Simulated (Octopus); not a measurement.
**NClO (nitrosyl chloride), step by step**

We compute energy and forces (PZ81 LDA), then a calculation of the kind “unoccupied” (PZ81 LDA), then the vertical excitations (TD-PZ81 LDA), then energy and gradient (PZ81 LDA), then energy and gradient (PZ81 LDA), then energy and gradient (PZ81 LDA), then energy and gradient (PZ81 LDA) of NClO (nitrosyl chloride). The setting varied is the extra states, density conv. 

Program for the calculation: Octopus 16.4.

5 further runs of the same task are left out: 5 set aside as unsound or not needed.

**Experimental background.**

Nitrosyl chloride is a bent triatomic molecule in which nitrogen is the central atom, bonded to oxygen and to chlorine. The properties below refer to the gas and are compiled values from reference works.

The Cl–N–O angle is 113.3° in the r0 structure, which is an effective geometry for the ground vibrational level [6]. The rotational constants of that level are A0 = 2.849 cm⁻¹, B0 = 0.191 cm⁻¹ and C0 = 0.179 cm⁻¹ [6]. Since B0 and C0 differ by only 0.012 cm⁻¹ while A0 is some fifteen times larger, the molecule is a near-prolate asymmetric top. Its total dipole moment is 1.9 D [5], and its first ionisation energy is 10.87 ± 0.01 eV [4].

The enthalpy of formation of the gas from the elements is 51.71 kJ/mol at 298.15 K [1]; a second work lists the standard value as 51.7 kJ/mol [3]. For the ideal gas at 0 K it is 12.83 ± 0.2 kcal/mol [2], or about 54 kJ/mol. The difference of about 2 kJ/mol between the two temperatures is in line with the heat contents involved, as the elements together take up slightly more heat on warming than the compound does. Zero-point motion makes the 0 K enthalpy higher, by roughly 0.7 kcal/mol, than the static energy difference between the molecule and its elements.

Sources

[1] a printed reference work, on standard thermodynamic data of inorganic substances
[2] a printed reference work, on enthalpies of formation of small gas molecules
[3] a printed reference work, on standard thermodynamic properties of inorganic substances
[4] a printed reference work, on gas-phase ionization energies and ion thermochemistry of chlorine compounds
[5] a printed reference work, on dielectric and surface properties of inorganic substances
[6] a printed reference work, on rotational constants and geometry of small molecules

This is context; the session makes no direct comparison.

**1. The system as given**

NClO has 3 atoms, charge 0, and is taken as a singlet. As SMILES, `O=NCl`. The shape is that of a PBE0-D4/def2-TZVP optimisation.

Bond lengths: O1–N2 1.127 Å, N2–Cl3 1.944 Å. Angles: O1–N2–Cl3 113.9°.

**2. Energy and gradient at PZ81 LDA (scalar, in the pseudopotentials, pseudodojo_pbe potentials, box margin 4 angstrom, extra states 0, grid spacing 0.180026 angstrom, mix field default) (run 1)**

File geometry.xyz:

```xyz
3

O      1.000080    -0.338337     0.513880
N      0.052050    -0.599557    -0.035840
Cl    -1.052130     0.937893    -0.478040
```

Started as:

```bash
$ OMP_NUM_THREADS=1 octopus > gs.log
```

What it wrote:

```text
Version                : 16.4
************************** Calculation Mode **************************
Input: [CalculationMode = gs]
Input: [SpinComponents = unpolarized]
******************************* Space ********************************
Octopus will run in 3 dimension(s).
Octopus will treat the system as periodic in 0 dimension(s).
Input: [AllElectronType = no]
Input: [PseudopotentialSet = pseudodojo_pbe]
Reading Coordinates from geometry.xyz
****************************** Species *******************************
  Species 'O'
    type             : pseudopotential
    file format      : UPF2
    valence charge   : 6.0
    atomic number    :   8
    form on file     : kleinman-bylander
    lmax             : 2
    llocal           : -1
    projectors per l : 2
    total projectors : 6
    application form : kleinman-bylander
    orbitals         :  4
    bound orbitals   :  4
  Species 'N'
    type             : pseudopotential
    file format      : UPF2
    valence charge   : 5.0
    atomic number    :   7
    form on file     : kleinman-bylander
    lmax             : 1
    llocal           : -1
    projectors per l : 2
    total projectors : 4
    application form : kleinman-bylander
    orbitals         :  4
    bound orbitals   :  4
  Species 'Cl'
    type             : pseudopotential
    file format      : UPF2
    valence charge   : 7.0
    atomic number    :  17
    form on file     : kleinman-bylander
    lmax             : 2
    llocal           : -1
    projectors per l : 2
    total projectors : 6
    application form : kleinman-bylander
    orbitals         :  4
    bound orbitals   :  4
***************************** Symmetries *****************************
Symmetry elements : (sigma)
Symmetry group    : Cs
Input: [CurvMethod = curv_affine]
Input: [DerivativesStencil = stencil_star]
Input: [SmearingFunction = semiconducting]
Input: [SymmetrizeDensity = no]
******************************* States *******************************
Total electronic charge  =       18.000
Number of states         =        9
States block-size        =        4
************************** Parallelization ***************************
Info: Octopus will run in *serial*
******************************** Grid ********************************
Simulation Box:
  Type = minimum
  Radius  [A] =   4.000
Main mesh:
  Spacing [A] = ( 0.180, 0.180, 0.180)    volume/point [A^3] =      0.00583
  # inner mesh =      71177
  # total mesh =     104017
  Grid Cutoff [eV] =  1160.250489    Grid Cutoff [Ry] =    85.276845
Input: [StatesPack = yes]
** Warning:
**   The XCFunctional that you selected does not match the one used
**   to generate the pseudopotentials.
Input: [StatesOrthogonalization = cholesky_serial]
**************************** Theory Level ****************************
Input: [TheoryLevel = kohn_sham]
Exchange-correlation:
  Exchange
    Slater exchange (LDA)
  Correlation
    Perdew & Zunger (Modified) (LDA)
****************************** Hartree *******************************
Input: [DressedOrbitals = no]
The chosen Poisson solver is 'interpolating scaling functions'
Input: [FilterPotentials = filter_TS]
Info: Pseudopotential for O
  Radii for localized parts:
    local part     =  1.2 A
    non-local part =  1.2 A
    orbitals       =  3.8 A
Info: Pseudopotential for N
  Radii for localized parts:
    local part     =  1.2 A
    non-local part =  1.1 A
    orbitals       =  4.2 A
Info: Pseudopotential for Cl
  Radii for localized parts:
    local part     =  1.2 A
    non-local part =  1.4 A
    orbitals       =  4.2 A
Input: [RelativisticCorrection = non_relativistic]
Input: [DFTULevel = dft_u_none]
Input: [MagneticConstrain = 0]
****************** Approximate memory requirements *******************
Mesh
  global  :       0.8 MiB
  local   :       3.2 MiB
  total   :       4.0 MiB
States
  real    :       7.1 MiB (par_kpoints + par_states + par_domains)
  complex :      14.3 MiB (par_kpoints + par_states + par_domains)
Info: Generating external potential
      done.
Input: [InteractionTiming = timing_exact]
Info: Octopus initialization completed.
Info: Starting calculation mode.
Info: Allocating ground state wave-functions
      Block       1 contains       4 states:       1 -       4
      Block       2 contains       4 states:       5 -       8
      Block       3 contains       1 states:       9 -       9
Info: Ground-state allocation done.
Info: Could not find 'restart/gs' directory for restart.
Info: No restart information will be read.
** Warning:
**   Unable to read wavefunctions.
**   Starting from scratch!
**************************** Eigensolver *****************************
Input: [Eigensolver = cg]
Input: [Preconditioner = pre_filter]
Input: [PreconditionerFilterFactor = 0.5000]
Input: [SubspaceDiagonalization = standard]
Input: [MixField = potential] (what to mix during SCF cycles)
Input: [MixingScheme = broyden]
Info: Mixing uses    4 steps and restarts after   20 steps.
Input: [LCAOStart = lcao_states]
Input: [LCAOScaleFactor = 1.000]
Input: [LCAOMaximumOrbitalRadius = 10.58 A]
Info: Double-precision storage for     3 extra orbitals will be allocated.
Info: Unnormalized total charge =     17.999302
Info: Renormalized total charge =     18.000000
Info: Setting up Hamiltonian.
Info: Performing initial LCAO calculation with     12 orbitals.
Info: Getting Hamiltonian matrix elements.
Eigenvalues [eV]
 #st  Spin   Eigenvalue      Occupation
   1   --   -32.398946       2.000000
   2   --   -21.557790       2.000000
   3   --   -17.640470       2.000000
   4   --   -13.977963       2.000000
   5   --   -13.648180       2.000000
   6   --   -13.219965       2.000000
   7   --    -8.775597       2.000000
   8   --    -8.617307       2.000000
   9   --    -7.821641       2.000000
Info: Ground-state restart information will be written to 'restart/gs'.
Info: SCF using real wavefunctions.
Info: Starting SCF iteration.
*********************** SCF CYCLE ITER #    1 ************************
 etot  = -1.17345648E+03 abs_ev   =  5.51E+00 rel_ev   =  1.96E-02
 ediff =        4.31E+01 abs_dens =  1.66E+00 rel_dens =  9.20E-02
Converged eigenvectors: 0
#  State  Eigenvalue [eV]  Occupation    Error
      1      -33.247283    2.000000   ( 7.6E-02)
      2      -21.622554    2.000000   ( 1.8E-02)
      3      -17.824430    2.000000   ( 3.4E-02)
      4      -14.454347    2.000000   ( 6.2E-02)
      5      -14.067389    2.000000   ( 7.3E-02)
      6      -13.730850    2.000000   ( 5.7E-02)
      7       -8.815337    2.000000   ( 1.6E-02)
      8       -8.656930    2.000000   ( 1.7E-02)
      9       -7.995353    2.000000   ( 3.6E-02)
                                                                     ^
*********************** SCF CYCLE ITER #    2 ************************
 etot  = -1.18455241E+03 abs_ev   =  4.46E-01 rel_ev   =  1.59E-03
 ediff =        4.08E-01 abs_dens =  6.23E-01 rel_dens =  3.46E-02
Converged eigenvectors: 0
#  State  Eigenvalue [eV]  Occupation    Error
      1      -33.775237    2.000000   ( 1.1E-02)
      2      -21.284328    2.000000   ( 1.3E-02)
      3      -17.774446    2.000000   ( 9.8E-03)
      4      -14.651757    2.000000   ( 1.5E-02)
      5      -14.575078    2.000000   ( 1.7E-02)
      6      -13.957005    2.000000   ( 1.4E-02)
      7       -8.294045    2.000000   ( 9.7E-03)
      8       -8.061321    2.000000   ( 6.8E-03)
      9       -7.818357    2.000000   ( 8.2E-03)
                                                                     ^
[eigenvalue tables of the cycles between left out]
*********************** SCF CYCLE ITER #    3 ************************
 etot  = -1.17829936E+03 abs_ev   =  3.41E+00 rel_ev   =  1.23E-02
 ediff =        2.30E-01 abs_dens =  1.16E-01 rel_dens =  6.43E-03
*********************** SCF CYCLE ITER #    4 ************************
 etot  = -1.16853728E+03 abs_ev   =  4.32E+00 rel_ev   =  1.58E-02
 ediff =        3.59E-01 abs_dens =  1.94E-01 rel_dens =  1.08E-02
*********************** SCF CYCLE ITER #    5 ************************
 etot  = -1.16851473E+03 abs_ev   =  1.13E-01 rel_ev   =  4.15E-04
 ediff =        8.28E-04 abs_dens =  5.07E-02 rel_dens =  2.82E-03
*********************** SCF CYCLE ITER #    6 ************************
 etot  = -1.17204114E+03 abs_ev   =  1.04E+00 rel_ev   =  3.79E-03
 ediff =        1.30E-01 abs_dens =  1.05E-01 rel_dens =  5.86E-03
*********************** SCF CYCLE ITER #    7 ************************
 etot  = -1.17271034E+03 abs_ev   =  1.39E-01 rel_ev   =  5.06E-04
 ediff =        2.46E-02 abs_dens =  1.97E-02 rel_dens =  1.09E-03
*********************** SCF CYCLE ITER #    8 ************************
 etot  = -1.17098691E+03 abs_ev   =  4.16E-01 rel_ev   =  1.52E-03
 ediff =        6.33E-02 abs_dens =  5.84E-02 rel_dens =  3.25E-03
*********************** SCF CYCLE ITER #    9 ************************
 etot  = -1.17063097E+03 abs_ev   =  9.32E-03 rel_ev   =  3.41E-05
 ediff =        1.31E-02 abs_dens =  2.00E-02 rel_dens =  1.11E-03
*********************** SCF CYCLE ITER #   10 ************************
 etot  = -1.17113961E+03 abs_ev   =  1.25E-01 rel_ev   =  4.56E-04
 ediff =        1.87E-02 abs_dens =  1.71E-02 rel_dens =  9.49E-04
*********************** SCF CYCLE ITER #   11 ************************
 etot  = -1.17160843E+03 abs_ev   =  7.37E-02 rel_ev   =  2.69E-04
 ediff =        1.72E-02 abs_dens =  1.72E-02 rel_dens =  9.55E-04
*********************** SCF CYCLE ITER #   12 ************************
 etot  = -1.17120800E+03 abs_ev   =  9.91E-02 rel_ev   =  3.62E-04
 ediff =        1.47E-02 abs_dens =  1.35E-02 rel_dens =  7.48E-04
*********************** SCF CYCLE ITER #   13 ************************
 etot  = -1.17113039E+03 abs_ev   =  2.22E-03 rel_ev   =  8.13E-06
 ediff =        2.85E-03 abs_dens =  3.49E-03 rel_dens =  1.94E-04
*********************** SCF CYCLE ITER #   14 ************************
 etot  = -1.17124723E+03 abs_ev   =  2.69E-02 rel_ev   =  9.83E-05
 ediff =        4.29E-03 abs_dens =  3.98E-03 rel_dens =  2.21E-04
*********************** SCF CYCLE ITER #   15 ************************
 etot  = -1.17125315E+03 abs_ev   =  4.44E-03 rel_ev   =  1.62E-05
 ediff =        2.18E-04 abs_dens =  7.94E-04 rel_dens =  4.41E-05
*********************** SCF CYCLE ITER #   16 ************************
 etot  = -1.17123487E+03 abs_ev   =  4.72E-03 rel_ev   =  1.72E-05
 ediff =        6.72E-04 abs_dens =  5.48E-04 rel_dens =  3.04E-05
*********************** SCF CYCLE ITER #   17 ************************
 etot  = -1.17122101E+03 abs_ev   =  2.37E-03 rel_ev   =  8.65E-06
 ediff =        5.09E-04 abs_dens =  4.98E-04 rel_dens =  2.77E-05
*********************** SCF CYCLE ITER #   18 ************************
 etot  = -1.17121492E+03 abs_ev   =  7.33E-04 rel_ev   =  2.68E-06
 ediff =        2.24E-04 abs_dens =  2.42E-04 rel_dens =  1.34E-05
*********************** SCF CYCLE ITER #   19 ************************
 etot  = -1.17122117E+03 abs_ev   =  1.62E-03 rel_ev   =  5.92E-06
 ediff =        2.30E-04 abs_dens =  2.03E-04 rel_dens =  1.13E-05
*********************** SCF CYCLE ITER #   20 ************************
 etot  = -1.17121980E+03 abs_ev   =  4.51E-04 rel_ev   =  1.65E-06
 ediff =        5.02E-05 abs_dens =  4.89E-05 rel_dens =  2.71E-06
*********************** SCF CYCLE ITER #   21 ************************
 etot  = -1.17121843E+03 abs_ev   =  2.26E-04 rel_ev   =  8.24E-07
 ediff =        5.04E-05 abs_dens =  4.94E-05 rel_dens =  2.74E-06
*********************** SCF CYCLE ITER #   22 ************************
 etot  = -1.17121733E+03 abs_ev   =  1.77E-04 rel_ev   =  6.46E-07
 ediff =        4.05E-05 abs_dens =  3.98E-05 rel_dens =  2.21E-06
*********************** SCF CYCLE ITER #   23 ************************
 etot  = -1.17121758E+03 abs_ev   =  8.53E-05 rel_ev   =  3.12E-07
 ediff =        9.22E-06 abs_dens =  7.77E-06 rel_dens =  4.32E-07
*********************** SCF CYCLE ITER #   24 ************************
 etot  = -1.17121794E+03 abs_ev   =  7.58E-05 rel_ev   =  2.77E-07
 ediff =        1.31E-05 abs_dens =  1.19E-05 rel_dens =  6.62E-07
*********************** SCF CYCLE ITER #   25 ************************
 etot  = -1.17121803E+03 abs_ev   =  8.11E-06 rel_ev   =  2.96E-08
 ediff =        3.44E-06 abs_dens =  4.13E-06 rel_dens =  2.29E-07
*********************** SCF CYCLE ITER #   26 ************************
 etot  = -1.17121791E+03 abs_ev   =  2.91E-05 rel_ev   =  1.06E-07
 ediff =        4.41E-06 abs_dens =  3.92E-06 rel_dens =  2.18E-07
*********************** SCF CYCLE ITER #   27 ************************
 etot  = -1.17121780E+03 abs_ev   =  2.07E-05 rel_ev   =  7.55E-08
 ediff =        4.09E-06 abs_dens =  3.85E-06 rel_dens =  2.14E-07
*********************** SCF CYCLE ITER #   28 ************************
 etot  = -1.17121782E+03 abs_ev   =  7.16E-06 rel_ev   =  2.62E-08
 ediff =        6.94E-07 abs_dens =  6.30E-07 rel_dens =  3.50E-08
Converged eigenvectors: 1
#  State  Eigenvalue [eV]  Occupation    Error
      1      -33.269863    2.000000   ( 9.8E-09)
      2      -20.990754    2.000000   ( 1.7E-08)
      3      -17.366351    2.000000   ( 1.5E-08)
      4      -14.380896    2.000000   ( 7.8E-09)
      5      -14.273794    2.000000   ( 2.8E-08)
      6      -13.257946    2.000000   ( 1.0E-08)
      7       -8.095930    2.000000   ( 1.0E-08)
      8       -7.764470    2.000000   ( 4.5E-08)
      9       -7.426224    2.000000   ( 1.5E-08)
                                                                     ^
*********************** SCF CYCLE ITER #   29 ************************
 etot  = -1.17121785E+03 abs_ev   =  5.60E-06 rel_ev   =  2.05E-08
 ediff =        1.06E-06 abs_dens =  1.01E-06 rel_dens =  5.60E-08
Converged eigenvectors: 1
#  State  Eigenvalue [eV]  Occupation    Error
      1      -33.269864    2.000000   ( 8.0E-09)
      2      -20.990754    2.000000   ( 1.6E-08)
      3      -17.366351    2.000000   ( 1.5E-08)
      4      -14.380897    2.000000   ( 1.1E-08)
      5      -14.273795    2.000000   ( 2.0E-08)
      6      -13.257947    2.000000   ( 1.0E-08)
      7       -8.095929    2.000000   ( 2.6E-08)
      8       -7.764470    2.000000   ( 2.9E-08)
      9       -7.426224    2.000000   ( 2.9E-08)
                                                                     ^
Info: SCF converged in   29 iterations
** Warning:
**   Some of the states are not fully converged!
Info: Number of matrix-vector products:       3721
Octopus emitted 3 warnings.
```

Wall time 41 s (1 thread of Intel Xeon at 2.50GHz (Skylake/Cascade Lake), shared host); peak memory 0.091 GiB.

(Continued in part 2 of 3.)
